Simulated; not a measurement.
# C₃H₆: ionisation energy by level of theory

How much energy removes an electron from C₃H₆ at fixed geometry? The cation is run at each level and the neutral's energy taken from earlier runs.

The runs use an electronic-structure code, Gaussian basis; unrestricted cation, the program's frozen cores in correlated methods.

Plan: UKS PBE-D4/def2-TZVPP; UKS r2SCAN-D4/def2-TZVPP; UKS PBE0-D4/def2-TZVPP; UKS B3LYP-D4/def2-TZVPP; UKS wB97X-V/def2-TZVPP; UKS wB97M-V/def2-TZVPP; UKS B2PLYP/def2-TZVPP; UHF-CCSD(T)/def2-TZVPP; UHF-MP2/def2-QZVPP; extrapolation to the limit; then −ε(HOMO) from the neutral's earlier runs with LDA (SPW92), PBE-D4, revPBE-D4, BLYP-D4, r2SCAN-D4, B97M-V, PBE0-D4, B3LYP-D4, r2SCANh-D4, r2SCAN0-D4, HSE06-D4, BHLYP-D4, CAM-B3LYP-D4, LC-ωPBE, ωB97X-V, ωB97M-V.

### Step 1. The geometry

The geometry comes from an earlier relaxation with PBE0-D4 in a triple-zeta def2 set; it is a stationary point, not always the lowest conformer.

9 atoms, charge 0, spin multiplicity 1.

Atoms are counted from 1 here; the program's logs count them from 0.

Bond lengths: C1–C2 1.497 Å, C1–C3 1.497 Å, C1–H4 1.083 Å, C1–H5 1.083 Å, C2–C3 1.497 Å, C2–H6 1.083 Å, C2–H7 1.083 Å, C3–H8 1.083 Å, C3–H9 1.083 Å. Angles: C2–C1–C3 60.0°, C2–C1–H4 118.0°, C2–C1–H5 118.0°, C3–C1–H4 118.0°, C3–C1–H5 118.0°, H4–C1–H5 114.3°, C1–C2–C3 60.0°, C1–C2–H6 118.0°, C1–C2–H7 118.0°, C3–C2–H6 118.0°, C3–C2–H7 118.0°, H6–C2–H7 114.3°, C1–C3–C2 60.0°, C1–C3–H8 118.0°, C1–C3–H9 118.0°, C2–C3–H8 118.0°, C2–C3–H9 118.0°, H8–C3–H9 114.3°.

### Step 2. Cation, UKS PBE-D4/def2-TZVPP

in.yaml

```yaml
crystal:
  periodic: [false, false, false]
  atoms:
    - {symbol: C, position_ang: [-0.517886, 0.019268, -0.685966]}
    - {symbol: C, position_ang: [0.732078, 0.469627, 0.003934]}
    - {symbol: C, position_ang: [-0.184666, -0.504328, 0.676392]}
    - {symbol: H, position_ang: [-1.333372, 0.726231, -0.773794]}
    - {symbol: H, position_ang: [-0.419802, -0.654442, -1.527997]}
    - {symbol: H, position_ang: [0.766123, 1.482662, 0.384892]}
    - {symbol: H, position_ang: [1.679807, 0.101970, -0.369115]}
    - {symbol: H, position_ang: [0.140014, -1.533928, 0.760279]}
    - {symbol: H, position_ang: [-0.773698, -0.153357, 1.514475]}
basis:
  gaussian: {orbitals: def2-TZVPP}
total_charge: 1
magnetization: {spin_polarized: true, initial_magnetization: 1}
hamiltonian: {xc: pbe, dispersion: d4}
```

After this run come: Cation, UKS r2SCAN-D4/def2-TZVPP; Cation, UKS PBE0-D4/def2-TZVPP; Cation, UKS B3LYP-D4/def2-TZVPP; Cation, UKS wB97X-V/def2-TZVPP; Cation, UKS wB97M-V/def2-TZVPP; Cation, UKS B2PLYP (frozen core)/def2-TZVPP; Cation, UHF-CCSD(T)/def2-TZVPP; Cation, UHF-MP2/def2-QZVPP.

**Question.** What will the summary of the whole plan be? Wanted: ionisation energy, CCSD(T)/CBS; nearest functional by difference; nearest −ε(HOMO); −ε(HOMO) of PBE; T1 of the cation.

**Answer**, as computed:

| quantity | value |
| --- | --- |
| ionisation energy, CCSD(T)/CBS | 11.02 eV |
| nearest functional by difference | ωB97M-V (-0.15 eV) |
| nearest −ε(HOMO) | ωB97X-V (-0.19 eV) |
| −ε(HOMO) of PBE | 7.07 eV |
| T1 of the cation | 0.014 |

In words: By cation minus neutral, the functionals miss by 0.33 eV at most. −ε(HOMO) of PBE misses by 4.0 eV, since self-interaction lifts the level. Among orbital estimates ωB97X-V comes nearest. Hartree-Fock falls 1.29 eV short, as the neutral has more correlation energy than the cation.

**Sources of the measured values.**

Q: What is known of its heat of combustion and formation?
A: Reference works give a combustion enthalpy of −2091.3 kJ/mol, with carbon dioxide gas and liquid water as products [4][5]; one of them refers it to 298.15 K [5]. A third compilation gives −499.89 kcal/mol from combustion calorimetry [6], which is the same to within about 0.3 kJ/mol after conversion. A calculation with gaseous water must allow for condensation, which makes the measured reaction more exothermic by roughly 44 kJ per mole of water. The compiled standard enthalpy of formation of the gas is 53.3 kJ/mol, and its standard entropy is 237.6 J/(K mol) [1].

Q: How long is the C–H bond?
A: A compiled value is 1.089 Å [2]. Anharmonic vibration makes an averaged C–H distance longer than the equilibrium one, typically by 0.01 to 0.02 Å, so a static optimisation should give a slightly shorter bond.

Q: How readily does it lose an electron or take up a proton?
A: The compiled first ionization energy is 9.86 eV [3]. It is adiabatic, so it is to be compared with the difference between the relaxed molecule and the relaxed cation, not with a vertical transition. The gas-phase proton affinity is compiled as 179.8 kcal/mol, on an older scale and for the cyclic protonated product, not a ring-opened cation [11].

Q: What does NMR show?
A: Compiled data put the ring protons at 0.2 ppm [9], well upfield of ordinary alkane CH₂ groups. The one-bond C–H coupling is 161.0 Hz [7]. Between protons, the geminal coupling is −4.3 Hz, and the vicinal couplings are 8.97 Hz (cis) and 5.58 Hz (trans) [8]; these were probably measured in the liquid or in solution, not in the gas.

Q: How polarisable is the molecule?
A: A reference work gives a mean static polarisability of 6.3 × 10⁻⁴⁰ C² m² J⁻¹, derived from the dielectric constant [10]. It includes the vibrational (atomic) polarisation, so a purely electronic calculation leaves out part of it.

Sources

[1] a printed reference work, on standard thermodynamic data of inorganic and organic substances
[2] a printed reference work, on semiempirical molecular orbital calculations of molecular geometries
[3] a printed reference work, on ionization energies and electron affinities of organic molecules
[4] a printed reference work, on combustion and vaporisation enthalpies of simple compounds
[5] a printed reference work, on standard thermochemical data of inorganic and organic substances
[6] a printed reference work, on heats of combustion of organic compounds
[7] a printed reference work, on carbon-13 NMR shifts and coupling constants
[8] a printed reference work, on proton NMR spin systems and coupling constants
[9] a printed reference work, on proton NMR shifts, units and azeotrope tables
[10] a printed reference work, on molecular polarisabilities and hyperpolarisabilities of small molecules
[11] a printed reference work, on ion-molecule reactions and isomeric ion reactivity

Time and hardware: 28 of the runs behind this (inputs of 9 atoms) needed 1.3 s to 3.5 min of wall time each (median 5.3 s), on 2 threads (processor not recorded). Among them: BLYP-D4/def2-TZVPP single point, 1.8 s; HSE06-D4/def2-TZVPP single point, 2.5 s; r2SCANh-D4/def2-TZVPP single point, 4 s; MP2/def2-QZVPP single point, 16 s; r2SCAN-D4/def2-TZVPP, 29 s; wB97M-V/def2-TZVPP, 3.5 min. The times give a sense of scale, and aren't a controlled comparison. The program was a development build.
